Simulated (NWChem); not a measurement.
**B97-D/pc-1 run of NaLi (lithium sodium)**

What is the solvation energy at fixed shape (SMD, acetonitrile) of NaLi (lithium sodium) at B97-D/pc-1? 

The results are computed with NWChem 7.3.0.

**What is known from experiment.**

LiNa, the free gas-phase molecule: measured properties

Q: How long is the bond?
A: A compiled Li–Na distance is 2.885 Å [7]. Another reference work gives rₑ = 2.81 Å for the X ¹Σ⁺ ground state [6], an old value that is too short beside the usual 2.89 Å. Its rotational constant, Bₑ = 0.396 cm⁻¹ [6], corresponds to the same short bond and is likewise doubtful; the usual value is near 0.376 cm⁻¹.

Q: What is the vibrational frequency?
A: The compiled spectroscopic ωₑ of the ground state is 257.0 cm⁻¹ [6]. This is already a harmonic constant, so it can be set beside a calculated harmonic frequency without an anharmonic correction.

Q: How strongly is the molecule bound?
A: Compiled energies for dissociation are 0.91 eV [2][3] and 86.6 ± 6.3 kJ/mol [4], which agree within the stated uncertainty. The 0.91 eV figure is an older one, slightly above the modern zero-kelvin value. Zero-point energy puts a zero-kelvin dissociation energy about 0.016 eV below the calculated well depth; at room temperature, to which the value in [2] refers, thermal terms of about 0.03 eV act the other way.

Q: What energy is needed to ionise it?
A: The compiled first ionisation energy is 5.05 ± 0.04 eV [1].

Q: What are its electric properties?
A: The compiled dipole moment is 0.463 D [5]. The average ground-state polarizability is 40 × 10⁻²⁴ cm³ [8], an old value better suited to a general check than to a fine test.

Sources

[1] a printed reference work, on gas-phase ionization energies and ion heats of formation
[2] a printed reference work, on covalent bonding in s-state diatomic molecules
[3] a printed reference work, on covalent bonding in simple diatomic molecules
[4] a printed reference work, on dissociation energies of small intermetallic molecules
[5] a printed reference work, on electric dipole moments of small molecules
[6] a printed reference work, on spectroscopic constants of diatomic molecules
[7] a printed reference work, on bond lengths in diatomic and molecular halides and metals
[8] a printed reference work, on average electric dipole polarizabilities of molecules

This is context; the session makes no direct comparison.

## Step 1: Starting point

NaLi: 2 atoms, total charge 0, spin state singlet. SMILES: `[Li][Na]`. Geometry: the measured bond length.

Bond lengths: Li1–Na2 2.810 Å.

## Step 2: Energy and one-electron properties at B97-D/pc-1

m1.nw

```
echo
start m1
title "LiNa B97-D"
memory 2200 mb

geometry units angstrom noautosym nocenter
 zmatrix
   Li
   Na 1 r2
 variables
   r2 2.81
 end
end

basis "ao basis" spherical
 Li library pc-1
 Na library pc-1
end

dft
 xc becke97-d
 mult 1
 grid medium
 convergence energy 1e-05
 mulliken
 print medium
end

property
 efield
 electrondensity
 mulliken
 esp
 efieldgrad
end

task dft property
```

On the command line:

```bash
nwchem m1.nw > m1.out
```

Standard output:

```text
============================== echo of input deck ==============================
echo
start m1
title "LiNa B97-D"
memory 2200 mb

geometry units angstrom noautosym nocenter
 zmatrix
   Li
   Na 1 r2
 variables
   r2 2.81
 end
end

basis "ao basis" spherical
 Li library pc-1
 Na library pc-1
end

dft
 xc becke97-d
 mult 1
 grid medium
 convergence energy 1e-05
 mulliken
 print medium
end

property
 efield
 electrondensity
 mulliken
 esp
 efieldgrad
end

task dft property
================================================================================

             Northwest Computational Chemistry Package (NWChem) 7.3.0
             --------------------------------------------------------

           Job information
           ---------------

    nwchem branch   = 7.3.0
    use scalapack   = T
    input           = m1.nw
    prefix          = m1.
    data base       = ./m1.db
    status          = startup
    nproc           =        1

           Memory information
           ------------------

    heap     =     72089598 doubles =      550.0 Mbytes
    stack    =     72089595 doubles =      550.0 Mbytes
    global   =    144179200 doubles =     1100.0 Mbytes (distinct from heap & stack)
    total    =    288358393 doubles =     2200.0 Mbytes
    verify   = yes
    hardfail = no

           Directory information
           ---------------------

  0 permanent = .
  0 scratch   = .

                                NWChem Input Module
                                -------------------

                                    LiNa B97-D
                                    ----------

 Scaling coordinates for geometry "geometry" by  1.889725989
 (inverse scale =  0.529177249)

                             Geometry "geometry" -> ""
                             -------------------------

 Output coordinates in angstroms (scale by  1.889725989 to convert to a.u.)

  No.       Tag          Charge          X              Y              Z
 ---- ---------------- ---------- -------------- -------------- --------------
    1 Li                   3.0000     0.00000000     0.00000000     0.00000000
    2 Na                  11.0000     0.00000000     0.00000000     2.81000000

      Atomic Mass
      -----------

      Li                 7.016000
      Na                22.989800

 Effective nuclear repulsion energy (a.u.)       6.2145370879

            Nuclear Dipole moment (a.u.)
            ----------------------------
        X                 Y               Z
 ---------------- ---------------- ----------------
     0.0000000000     0.0000000000    58.4114303070

                                Z-matrix (user)
                                --------

 Units are Angstrom for bonds and degrees for angles

      Type          Name      I     J     K     L     M      Value
      ----------- --------  ----- ----- ----- ----- ----- ----------
    1 Stretch      r2          2     1                       2.81000

            XYZ format geometry
            -------------------
     2
 geometry
 Li                    0.00000000     0.00000000     0.00000000
 Na                    0.00000000     0.00000000     2.81000000

 ==============================================================================
                                internuclear distances
 ------------------------------------------------------------------------------
       center one      |      center two      | atomic units |  angstroms
 ------------------------------------------------------------------------------
    2 Na               |   1 Li               |     5.31013  |     2.81000
 ------------------------------------------------------------------------------
                         number of included internuclear distances:          1
 ==============================================================================

 **** WARNING Zero Coefficient **** on atom "              Li"
 angular momentum value: 0  standard basis set name: "pc-1"
 input line that generated warning:
    36:       0.266430E+03           0.652680E-02           0.000000E+00

 **** WARNING Zero Coefficient **** on atom "              Li"
 angular momentum value: 0  standard basis set name: "pc-1"
 input line that generated warning:
    41:       0.837260E-01           0.000000E+00           0.518360E+00

 **** WARNING Zero Coefficient **** on atom "              Na"
 angular momentum value: 0  standard basis set name: "pc-1"
 input line that generated warning:
   182:       0.232070E+05           0.681000E-03           0.000000E+00           0.000000E+00

 **** WARNING Zero Coefficient **** on atom "              Na"
 angular momentum value: 0  standard basis set name: "pc-1"
 input line that generated warning:
   182:       0.232070E+05           0.681000E-03           0.000000E+00           0.000000E+00

 **** WARNING Zero Coefficient **** on atom "              Na"
 angular momentum value: 0  standard basis set name: "pc-1"
 input line that generated warning:
   183:       0.348160E+04           0.525120E-02          -0.293230E-04           0.000000E+00

 **** WARNING Zero Coefficient **** on atom "              Na"
 angular momentum value: 0  standard basis set name: "pc-1"
 input line that generated warning:
   190:       0.685900E+00           0.000000E+00           0.597880E+00          -0.111180E+00

 **** WARNING Zero Coefficient **** on atom "              Na"
 angular momentum value: 0  standard basis set name: "pc-1"
 input line that generated warning:
   191:       0.703370E-01           0.000000E+00           0.000000E+00           0.593140E+00

 **** WARNING Zero Coefficient **** on atom "              Na"
[... 1 line left out ...]
 input line that generated warning:
[... 19 lines left out ...]
  convergence criterion.
[... 15 lines left out ...]
  convergence criterion.
[... 15 lines left out ...]
          Convergence on energy requested:  1.00D-07
          Convergence on density requested:  1.00D-05
          Convergence on gradient requested:  5.00D-04
[... 18 lines left out ...]
          Spatial weights used:  Erf1
[... 1 line left out ...]
          Convergence Information
[... 1 line left out ...]
          Convergence aids based upon iterative change in
          total energy or number of iterations.
[... 58 lines left out ...]
   convergence    iter        energy       DeltaE   RMS-Dens  Diis-err    time
[... 9 lines left out ...]
         Total DFT energy =     -169.766646397204
      One electron energy =     -250.257551434702
           Coulomb energy =       90.528637591006
    Exchange-Corr. energy =      -16.249339430326
 Nuclear repulsion energy =        6.214537087897
[... 7 lines left out ...]
                       DFT Final Molecular Orbital Analysis
[... 134 lines left out ...]
 Vector   18  Occ=0.000000D+00  E= 6.559941D-01
              MO Center=  5.4D-13,  5.0D-11, -2.0D-02, r^2= 1.9D+00
   Bfn.  Coefficient  Atom+Function         Bfn.  Coefficient  Atom+Function
  ----- ------------  ---------------      ----- ------------  ---------------
     5      1.198531  1 Li py                 8     -0.801645  1 Li py
    18      0.140189  2 Na py

 Vector   19  Occ=0.000000D+00  E= 7.103218D-01
              MO Center= -1.0D-10,  1.1D-11, -1.4D-01, r^2= 2.2D+00
   Bfn.  Coefficient  Atom+Function         Bfn.  Coefficient  Atom+Function
  ----- ------------  ---------------      ----- ------------  ---------------
     9     -1.286228  1 Li pz                 6      1.247896  1 Li pz
     3     -0.563151  1 Li s                 19     -0.479338  2 Na pz
    12      0.386830  2 Na s                 13      0.356382  2 Na s
     2     -0.073249  1 Li s                 11      0.072097  2 Na s

     ---------------------------------------------
      Total Density - Mulliken Population Analysis
     ---------------------------------------------

    Atom       Charge   Shell Charges
 -----------   ------   -------------------------------------------------------
    1 Li   3     3.03   2.00  0.42  0.56  0.01  0.05
    2 Na  11    10.97   2.00  2.00  0.44  0.50  6.00  0.02

     -------------------------------------------
      Total Density - Lowdin Population Analysis
     -------------------------------------------

    Atom       Charge   Shell Charges
 -----------   ------   -------------------------------------------------------
    1 Li   3     3.00   1.99  0.41  0.53  0.01  0.05
    2 Na  11    11.00   2.00  1.99  0.45  0.53  5.94  0.11

 center of mass
 --------------
 x =   0.00000000 y =   0.00000000 z =   4.06850767

 moments of inertia (a.u.)
 ------------------
         151.575801946717           0.000000000000           0.000000000000
           0.000000000000         151.575801946717           0.000000000000
           0.000000000000           0.000000000000           0.000000000000

     Multipole analysis of the density
     ---------------------------------

     L   x y z        total         alpha         beta         nuclear
     -   - - -        -----         -----         ----         -------
     0   0 0 0     -0.000000     -7.000000     -7.000000     14.000000

     1   1 0 0     -0.000000     -0.000000     -0.000000      0.000000
[... 8 lines of this table left out ...]
     2   0 0 2     -5.892755   -158.032523   -158.032523    310.172290

          ----------------------------
          Mulliken population analysis
          ----------------------------

 Total      S,P,D,... shell population
 --------------------------------
    Atom          S        P
 --------------------------------------------------------------------------------------
     1 Li     2.97725   0.05527
     2 Na     4.94651   6.02097

          ----- Total      gross population on atoms ----

              1  Li   3.0     3.03252
              2  Na  11.0    10.96748

          ----- Bond indices -----
  1- 1   0.00000  1- 2   0.99856
  2- 1   0.99856  2- 2   0.00000

 Large bond indices
 ------------------
  1   Li-  2   Na   0.99856

                                                                Free electrons             Valency
                              Number of         Sum of          + Bond indices         - Bond indices
                Valency     Free electrons    Bond indices     =Mulliken charge     = Net spin population
     1  Li      0.99856        2.03396          0.99856           3.03252                 0.00000
     2  Na      0.99856        9.96892          0.99856          10.96748                -0.00000

          ---------------------------------------------
          Electrostatic potential/diamagnetic shielding
          ---------------------------------------------

 1 a.u. = 9.07618 esu/cm ( or statvolts )
   Point      X         Y         Z     Total Potential(a.u.)   Diamagnetic shielding(a.u.)
    1 Li   0.00000   0.00000   0.00000      -5.746884             7.818397
    2 Na   0.00000   0.00000   5.31013     -35.468815            36.033773
 scftyp:RHF
 theory:dft

          --------------
          Electric field
          --------------

 1 a.u. = 0.171524 10**(-8) dyn/esu

   Atom       X         Y         Z                        Electric field (a.u.)
                                              X              Y              Z           Field
  ------------------------------------------------------------------------------------------------
    1 Li   0.00000   0.00000   0.00000       0.000000      -0.000000       0.003558       0.003558
    2 Na   0.00000   0.00000   5.31013       0.000000       0.000000      -0.020749       0.020749

          -----------------------
          Electric field gradient
          -----------------------

 1 a.u. = 0.324123 10**(16) esu/cm**3  ( or statvolts/cm**2 ) = 0.97174 10**(22) v/m**2

 ------------------------------------------------------------
   Atom      X         Y         Z
 ------------------------------------------------------------
    1 Li   0.00000   0.00000   0.00000
 ------------------------------------------------------------

 Electric field gradient in molecular frame (a.u.)
         XX             YY             ZZ             XY             XZ             YZ
 ------------------------------------------------------------------------------------------
       -0.000530      -0.000530       0.001059       0.000000      -0.000000       0.000000

 Principal components (a.u.) and orientation
 of principal axis w.r.t. absolute frame                      Asymmetry parameter eta
 --------------------------------------------------------------------------------------
        0.001059      -0.000530      -0.000530                       0.000000

       -0.000000       0.000000       1.000000
        0.000000       1.000000       0.000000
        1.000000       0.000000      -0.000000

 ------------------------------------------------------------
   Atom      X         Y         Z
 ------------------------------------------------------------
    2 Na   0.00000   0.00000   5.31013
 ------------------------------------------------------------

 Electric field gradient in molecular frame (a.u.)
         XX             YY             ZZ             XY             XZ             YZ
 ------------------------------------------------------------------------------------------
       -0.015088      -0.015088       0.030176      -0.000000      -0.000000      -0.000000

 Principal components (a.u.) and orientation
 of principal axis w.r.t. absolute frame                      Asymmetry parameter eta
 --------------------------------------------------------------------------------------
        0.030176      -0.015088      -0.015088                       0.000000

       -0.000000       0.698077       0.716023
       -0.000000       0.716023      -0.698077
        1.000000       0.000000       0.000000

          ---------------------
          Electron/spin density
          ---------------------

 1 a.u. = 4.80286 10**(-10) esu

 Total electron density
 ----------------------
   Point      X         Y         Z      Density (a.u.)
    1 Li   0.00000   0.00000   0.00000      12.694046
    2 Na   0.00000   0.00000   5.31013     802.820723

 Task  times  cpu:        1.1s     wall:        1.1s
 Total times  cpu:        1.2s     wall:        1.2s
```

Run time: 1.7 s. Hardware: 1 thread of AMD EPYC 7B13 (Zen 3), shared host; peak memory 0.11 GiB.

Atomic charges (e):

```tsv
atom	Mulliken	Löwdin
Li1	-0.033	+0.000
Na2	+0.033	+0.000
```

[end of part 1 of 2]
